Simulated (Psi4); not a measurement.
# KF (SMILES [F][K]): OMP2/def2-TZVPP (density fitting for correlation)

What is the energy change on altering one bond length of KF at OMP2/def2-TZVPP (density fitting for correlation)? 

Program for the calculation: Psi4 1.11.

1 further run of the same task is left out (set aside as unsound or not needed).

**What is known from experiment.**

Gaseous potassium fluoride: measured values for comparison with calculation

These values describe the free diatomic molecule KF, not the rock-salt solid, and all come from reference works.

The equilibrium bond length is 217.2 pm [3]. As an Re value, it can be set directly against the minimum of a computed potential curve.

The electric dipole moment is given as 28.68 × 10⁻³⁰ C m [3] and as 8.60 D [4]. The two are the same to the precision quoted, and they test how well a calculation describes charge transfer and polarisation of the ions.

The stretching frequency is 426.0 cm⁻¹ [3]. The source calls it a fundamental, but it is probably the harmonic constant ωe, which is the value to set against a harmonic calculation. The fundamental of this molecule lies lower than ωe by roughly 5 cm⁻¹.

For dissociation into neutral gaseous atoms, the bond energy at 298 K is 118.1 kcal/mol [1], a figure also given simply as the K–F bond energy [2]. A De of 490 kJ/mol, again to neutral atoms, lies about 4 kJ/mol lower after conversion [3]. A computed energy for separation into K⁺ and F⁻ is a different quantity.

The enthalpy of formation of the gas from the elements at 298.15 K is −77.2 kcal/mol [5]. This is an old compiled value, better suited to a consistency check than to a fine test of a thermochemical method.

Sources

[1] a printed reference work, on bond dissociation energies of gaseous molecules
[2] a printed reference work, on lone pairs, electronegativity and diatomic bond energies
[3] a printed reference work, on ionic bonding in gas-phase alkali halide molecules
[4] a printed reference work, on bond lengths and dipole moments of small molecules
[5] a printed reference work, on thermodynamic tables of gaseous halides and elements

The runs below aren't set against these values.

### 1 Starting point

KF has 2 atoms, charge 0, and is taken as a singlet. As SMILES, `[F][K]`. The coordinates come from a PBE0-D4/def2-TZVP relaxation.

Bond lengths: F1–K2 2.188 Å.

### 2 A single-point energy at OMP2/def2-TZVPP (density fitting for correlation)

fk.xyz

```xyz
2
FK
F      0.946100    -0.362400     0.470400
K     -0.916600     0.302200    -0.466300
```

fk_ase.py

```python
import numpy as np
from ase.calculators.psi4 import Psi4
from ase.io import read

a = read('fk.xyz')
calc = Psi4(atoms=a, method='omp2', basis='def2-TZVPP', memory='1600MB', num_threads=1, charge=0, multiplicity=1, label='psi4-calc')
calc.psi4.set_options({'puream': True, 'e_convergence': 1e-09, 'd_convergence': 1e-08, 'scf_type': 'pk', 'num_frozen_docc': 6})
a.calc = calc

print(f'energy: {a.get_potential_energy():.6f} eV')
```

Launch:

```
$ python fk_ase.py
```

psi4-calc.dat, shortened:

```text
[...]
  Running in c1 symmetry.
[...]
  Nuclear repulsion =   41.351007926764666
[...]
  Multiplicity = 1
[...]
  Nalpha       = 14
  Nbeta        = 14
[...]
    Number of basis functions: 64
[...]
   @RHF iter   1:  -698.56596966812867   -6.70261e-01   8.44874e-03 DIIS/ADIIS
[...]
   @RHF iter  10:  -698.67344269025830   -1.93268e-12   3.91422e-09 DIIS
[...]
    Orbital Energies [Eh]
    ---------------------
    Doubly Occupied:
       1A   -133.499859     2A    -26.044339     3A    -14.456370
       4A    -11.486241     5A    -11.486241     6A    -11.485826
       7A     -1.717653     8A     -1.311332     9A     -0.928336
      10A     -0.928336    11A     -0.917468    12A     -0.414857
      13A     -0.409481    14A     -0.409481
[...]
  @RHF Final Energy:  -698.67344269025830
   => Energetics <=
    Nuclear Repulsion Energy =             41.3510079267646660
    One-Electron Energy =               -1049.0572601483036124
    Two-Electron Energy =                 309.0328095312806909
    Total Energy =                       -698.6734426902582982
[...]
 Multipole Moments:
 ------------------------------------------------------------------------------------
     Multipole            Electronic (a.u.)      Nuclear  (a.u.)        Total (a.u.)
 ------------------------------------------------------------------------------------
 L = 1.  Multiply by 2.5417464519 to convert [e a0] to [Debye]
 Dipole X            :         -2.3939434           -0.6252862           -3.0192296
 Dipole Y            :          0.8541444            0.2230983            1.0772427
 Dipole Z            :         -1.2038475           -0.3144390           -1.5182866
 Magnitude           :                                                    3.5470260
[...]
	Warning: cc_lambda option is changed to TRUE
	For this residual convergence, default PCG convergence is:     1.00e-07
[...]
	DF-MP2 Total Energy (a.u.)         :  -699.10435749346414
[...]
	DF-MP2 Total Energy (a.u.)         :  -699.10974312696715
[...]
	DF-OMP2 Total Energy (a.u.)        :  -699.10974312696464
[...]
```

On the terminal:

```text
energy: -19023.745094 eV
```

Wall time 12 s (1 thread of Intel Xeon Platinum 8259CL at 2.50GHz (Skylake/Cascade Lake), shared host); peak memory 0.29 GiB.

### 3 The distorted shape at the same level

input.dat

```
memory 1600 MB

molecule system {
  0 1
  F
  K 1 3.939
  units angstrom
  symmetry c1
  no_reorient
  no_com
}

set {
  reference rhf
  puream true
  e_convergence 1e-09
  d_convergence 1e-08
  scf_type pk
  num_frozen_docc 6
}

energy_value, wavefunction = energy("omp2/def2-TZVPP", return_wfn=True)
```

Launch:

```
$ psi4 -n 1 input.dat output.dat
```

output.dat, shortened:

```text
[...]
  Running in c1 symmetry.
[...]
  Nuclear repulsion =   22.972658802886517
[...]
  Multiplicity = 1
[...]
  Nalpha       = 14
  Nbeta        = 14
[...]
    Number of basis functions: 64
[...]
   @RHF iter   1:  -698.48299638947492   -6.73394e-01   8.44049e-03 DIIS/ADIIS
[...]
   @RHF iter  10:  -698.59105209833422   -4.20641e-12   5.02524e-09 DIIS
[...]
    Orbital Energies [Eh]
    ---------------------
    Doubly Occupied:
       1A   -133.611036     2A    -25.943364     3A    -14.567751
       4A    -11.597702     5A    -11.597702     6A    -11.597550
       7A     -1.824712     8A     -1.195169     9A     -1.032616
      10A     -1.032616    11A     -1.029244    12A     -0.305260
      13A     -0.305260    14A     -0.300348
[...]
  @RHF Final Energy:  -698.59105209833422
   => Energetics <=
    Nuclear Repulsion Energy =             22.9726588028865173
    One-Electron Energy =               -1011.2467639793917442
    Two-Electron Energy =                 289.6830530781709854
    Total Energy =                       -698.5910520983343304
[...]
 Multipole Moments:
 ------------------------------------------------------------------------------------
     Multipole            Electronic (a.u.)      Nuclear  (a.u.)        Total (a.u.)
 ------------------------------------------------------------------------------------
 L = 1.  Multiply by 2.5417464519 to convert [e a0] to [Debye]
 Dipole X            :         -0.0000000            0.0000000           -0.0000000
 Dipole Y            :         -0.0000000            0.0000000           -0.0000000
 Dipole Z            :          5.7588272            1.3222754            7.0811026
 Magnitude           :                                                    7.0811026
[...]
	Warning: cc_lambda option is changed to TRUE
	For this residual convergence, default PCG convergence is:     1.00e-07
[...]
	DF-MP2 Total Energy (a.u.)         :  -699.01948499452374
[...]
	DF-MP2 Total Energy (a.u.)         :  -699.02654416497387
[...]
	DF-OMP2 Total Energy (a.u.)        :  -699.02654416504402
[...]
```

Run time: 11 s. Hardware: 1 thread of Intel Xeon Platinum 8259CL at 2.50GHz (Skylake/Cascade Lake), shared host; peak memory 0.25 GiB.

### 4 Outcome

Level: OMP2/def2-TZVPP (density fitting for correlation), 6 core orbitals frozen.

| quantity | value |
| --- | --- |
| first shape: total energy | -699.10974 Eh |
| first shape: HOMO energy (Hartree–Fock orbitals) | -11.14 eV |
| first shape: LUMO energy (Hartree–Fock orbitals) | 0.02 eV |
| first shape: HOMO–LUMO gap (Hartree–Fock orbitals) | 11.16 eV |
| first shape: correlation energy (6 core orbitals frozen) | -436.3 mEh |
| distorted shape: total energy | -699.02654 Eh |
| distorted shape: HOMO energy (Hartree–Fock orbitals) | -8.17 eV |
| distorted shape: LUMO energy (Hartree–Fock orbitals) | -0.95 eV |
| distorted shape: HOMO–LUMO gap (Hartree–Fock orbitals) | 7.22 eV |
| distorted shape: correlation energy (6 core orbitals frozen) | -435.5 mEh |
| energy change with the F1–K2 bond stretched from 2.188 to 3.939 Å | 2.264 eV |

What this shows: With the F1–K2 bond stretched from 2.188 to 3.939 Å the energy rises by 2.26 eV (218 kJ/mol). The first shape isn't relaxed at this level, so the change isn't measured from a minimum.
